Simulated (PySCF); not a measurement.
**AsH3 (arsine): B2PLYP/STO-3G**

Aim: the vertical singlet–triplet gap of AsH3 (arsine) at B2PLYP/STO-3G, from 2 runs. 

The calculation is run with PySCF 2.14.0.

10 further runs of the same task are left out: 1 that didn't finish, 9 set aside as unsound or not needed.

**What is known from experiment.**

The values below, all compiled in reference works, refer to gaseous AsH₃ unless AsD₃ is named. The equilibrium As–H distance from microwave and infrared spectroscopy is 1.511 Å, with an equilibrium H–As–H angle of 92.1° [7]; this geometry is the direct counterpart of an optimised structure. Other compiled distances are 152 pm [6] and 1.5192 ± 0.002 Å, the latter being the lower end of a reported range [5]. Other values for the angle are 91.8° [8] and 91.6° [9]. A rotational constant of 3.723 cm⁻¹ is also listed [15], but it is an old value and lies below the usual B₀, near 3.75 cm⁻¹. The dipole moment is given as 0.22 D [13], which agrees with the usual value, and as 0.20 D [14], which is slightly low. The ⁷⁵As quadrupole coupling constant e²Qq is −160.1 ± 0.4 MHz in AsH₃ and −165.9 ± 0.4 MHz in AsD₃ [13]. Both are old values, and later work on AsH₃ gives a magnitude larger by roughly 2 to 3 MHz, well outside the quoted uncertainty.

The fundamentals of AsH₃ are listed as ν₁ = 2116, ν₂ = 905, ν₃ = 2123 and ν₄ = 1003 cm⁻¹ [13]. A second set, from infrared and Raman spectra of the gas, has ν₁ = 2122, ν₂ = 906 and ν₄ = 1005 cm⁻¹ [12]. For ν₁ the lower value is the closer to modern work, while both values of ν₄ are a few cm⁻¹ too high. For AsD₃ the fundamentals are ν₁ = 1523, ν₂ = 660, ν₃ = 1529 and ν₄ = 714 cm⁻¹ [13]. Anharmonicity matters most for the stretches: harmonic frequencies should lie above the observed ones by roughly 90 cm⁻¹ in AsH₃ and by about half as much in AsD₃. Ultraviolet photoelectron spectroscopy gives two sets of energies for ionisation from the 2a₁ orbital, which leaves the ion in its ²A₁ state. The adiabatic values are 9.89 ± 0.01 and 10.06 ± 0.03 eV, and the vertical ones 10.51 ± 0.01 and 10.58 ± 0.02 eV [11]. The adiabatic pair thus differs by 0.17 eV, far more than the stated uncertainties. For the ²E ion state the adiabatic and vertical energies are 11.9 ± 0.1 and 12.9 ± 0.1 eV [11]. The ultraviolet absorption of the neutral molecule has a maximum at 183 nm [10]. The enthalpy of formation from the elements at 298 K is 15.88 kcal/mol [1], also given as 15.9 kcal/mol [2]; at 0 K it is 17.70 kcal/mol [3]. The standard molar entropy at 298.15 K is 222.78 J/(mol K) [4]. The dissociation energy of the H₂As–H bond is listed as 319.2 kJ/mol [10], which is best read as a bond enthalpy near room temperature. A static well depth would be higher by roughly 20 kJ/mol, mainly because zero-point energy is lost when the bond breaks.

Sources

[1] a printed reference work, on standard thermochemical properties of inorganic compounds
[2] a printed reference work, on standard thermodynamic properties of elements and inorganic compounds
[3] a printed reference work, on standard thermochemical data for arsenic and barium compounds
[4] a printed reference work, on thermodynamic functions of common elements and compounds
[5] a printed reference work, on bonding and structure of organoarsenic and organoantimony compounds
[6] a printed reference work, on bonding and hybridisation in main-group hydrides
[7] a printed reference work, on gas-phase structures of small inorganic molecules
[8] a printed reference work, on bond lengths and angles of gas-phase molecules
[9] a printed reference work, on XH stretching frequencies of simple hydrides
[10] a printed reference work, on structure and properties of AH3 type molecules
[11] a printed reference work, on ultraviolet photoelectron ionization energies of small molecules
[12] a printed reference work, on spectroscopy and analysis of organoarsenic and related compounds
[13] a printed reference work, on properties of arsenic, antimony and bismuth trihydrides
[14] a printed reference work, on dipole moments and liquid properties of inorganic substances
[15] a printed reference work, on rotational constants and geometries of four-atomic molecules

This is context; the session makes no direct comparison.

### 1 Starting point

The species is AsH3 (4 atoms), meant as a singlet with charge 0. SMILES: `[AsH3]`. The coordinates come from a PBE0-D4/def2-TZVP relaxation.

Bond lengths: As1–H2 1.522 Å, As1–H3 1.522 Å, As1–H4 1.522 Å. Angles: H2–As1–H3 92.0°, H2–As1–H4 92.0°, H3–As1–H4 92.0°.

### 2 A single-point energy at B2PLYP/STO-3G

File calc.py:

```python
from pyscf import gto, dft, mp

mol = gto.M(
    atom=[
    ('As', (-0.215800, 0.487600, -0.346000)),
    ('H', (0.349900, 0.630300, 1.059400)),
    ('H', (-1.068000, -0.705500, 0.061100)),
    ('H', (0.933900, -0.412500, -0.774500)),
],
    max_memory=1860,
    charge=0,
    basis='sto-3g',
    verbose=3,
)

mf = dft.RKS(mol, xc='0.53*HF + 0.47*B88, 0.73*LYP')
mf.grids.level = 5
mf.conv_tol = 1e-10
mf.kernel()
if not mf.converged:
    mf = mf.newton().run(mf.mo_coeff, mf.mo_occ)

pt = mp.MP2(mf, frozen=9).run()
e_tot = mf.e_tot + 0.27 * pt.e_corr
print('PT2 part  %.8f' % (0.27 * pt.e_corr))
print(f'total energy: {e_tot:.8f} hartree')
```

The run is started by

```sh
OMP_NUM_THREADS=1 python calc.py
```

Standard output:

```text
converged SCF energy = -2212.02165975316
E(RMP2) = -2212.07307096877  E_corr = -0.0514112156080245
E(SCS-RMP2) = -2212.08306835063  E_corr = -0.0614085974654611
PT2 part  -0.01388103
total energy: -2212.03554078 hartree
```

It took 1.8 s on 1 thread of Arm Neoverse V2, shared host; peak memory 0.19 GiB.

### 3 The triplet

File input.xyz:

```xyz
4

As    -0.215800     0.487600    -0.346000
H      0.349900     0.630300     1.059400
H     -1.068000    -0.705500     0.061100
H      0.933900    -0.412500    -0.774500
```

File calc.py:

```python
from pyscf import gto, dft, mp

molecule = gto.M(
    atom='input.xyz',
    max_memory=1860,
    spin=2,
    basis='sto-3g',
    verbose=4,
    charge=0,
)

calc0 = dft.UKS(molecule)
calc0.xc = '0.53*HF + 0.47*B88, 0.73*LYP'
calc0.grids.level = 5
calc0.conv_tol = 1e-10
calc0.kernel()
if not calc0.converged:
    calc0 = calc0.newton().run(calc0.mo_coeff, calc0.mo_occ)

pt = mp.MP2(calc0, frozen=9).run()
e_tot = calc0.e_tot + 0.27 * pt.e_corr
print('PT2 part  %.8f' % (0.27 * pt.e_corr))
print('Final energy', e_tot)
```

The run is started by

```sh
OMP_NUM_THREADS=1 python calc.py
```

Standard output:

```text
PySCF version 2.14.0

[INPUT] num. atoms = 4
[INPUT] num. electrons = 36
[INPUT] charge = 0
[INPUT] spin (= nelec alpha-beta = 2S) = 2
[INPUT] symmetry False subgroup None
[INPUT] Mole.unit = angstrom
[INPUT] Symbol           X                Y                Z      unit          X                Y                Z       unit  Magmom
[INPUT]  1 As    -0.215800000000   0.487600000000  -0.346000000000 AA   -0.407802897681   0.921430458338  -0.653845239100 Bohr   0.0
[INPUT]  2 H      0.349900000000   0.630300000000   1.059400000000 AA    0.661215170985   1.191094376313   2.001975856364 Bohr   0.0
[INPUT]  3 H     -1.068000000000  -0.705500000000   0.061100000000 AA   -2.018227501035  -1.333201780881   0.115462266211 Bohr   0.0
[INPUT]  4 H      0.933900000000  -0.412500000000  -0.774500000000 AA    1.764815227731  -0.779512026383  -1.463592883476 Bohr   0.0

[... 45 lines left out ...]
[... the frontier-level lines of each cycle are left out ...]
[... 17 lines left out ...]
[... 17 lines left out ...]
[... 17 lines left out ...]
[... 17 lines left out ...]
[... 17 lines left out ...]
[... 17 lines left out ...]
[... 5 lines left out ...]

cycle= 20 E= -2211.69644081758  delta_E= -6.8e-10  |g|= 7.76e-07  |ddm|= 0.000712


cycle= 21 E= -2211.69644081758  delta_E= -7.28e-12  |g|= 6.06e-07  |ddm|= 4.62e-05


Extra cycle  E= -2211.69644081759  delta_E= -2.27e-12  |g|= 3.4e-07  |ddm|= 4.16e-06
converged SCF energy = -2211.69644081759  <S^2> = 2.0054542  2S+1 = 3.0036339

******** <class 'pyscf.mp.ump2.UMP2'> ********
nocc = (np.int64(10), np.int64(8)), nmo = (12, 12)
frozen orbitals 9
E(UMP2) = -2211.73576560072  E_corr = -0.0393247831387933
E(SCS-UMP2) = -2211.74291156079  E_corr = -0.0464707432000862
E_corr(same-spin) = -0.000829611422845218
E_corr(oppo-spin) = -0.0384951717159481
PT2 part  -0.01061769
Final energy -2211.707058509033
```

Wall time 6.3 s (1 thread of Arm Neoverse V2, shared host); peak memory 0.2 GiB.

### 4 Results

At B2PLYP/STO-3G, 9 core orbitals frozen:

```
                                        quantity           value
                           singlet: total energy  -2212.03554 Eh
               singlet: dipole moment (SCF part)          0.90 D
      singlet: HOMO energy (SCF part's orbitals)        -6.15 eV
      singlet: LUMO energy (SCF part's orbitals)         8.10 eV
    singlet: HOMO–LUMO gap (SCF part's orbitals)        14.25 eV
                           triplet: total energy  -2211.70706 Eh
               triplet: dipole moment (SCF part)          1.44 D
                                   triplet: ⟨S²⟩           2.005
vertical energy of the triplet above the singlet        8.938 eV
```

**Reading.** At this shape the triplet lies 8.94 eV (206 kcal/mol) above the singlet. In a minimal basis such a difference can be off by several eV, whatever the method. Mulliken charges (triplet) run from -0.17 on H2 to +0.34 on As1.
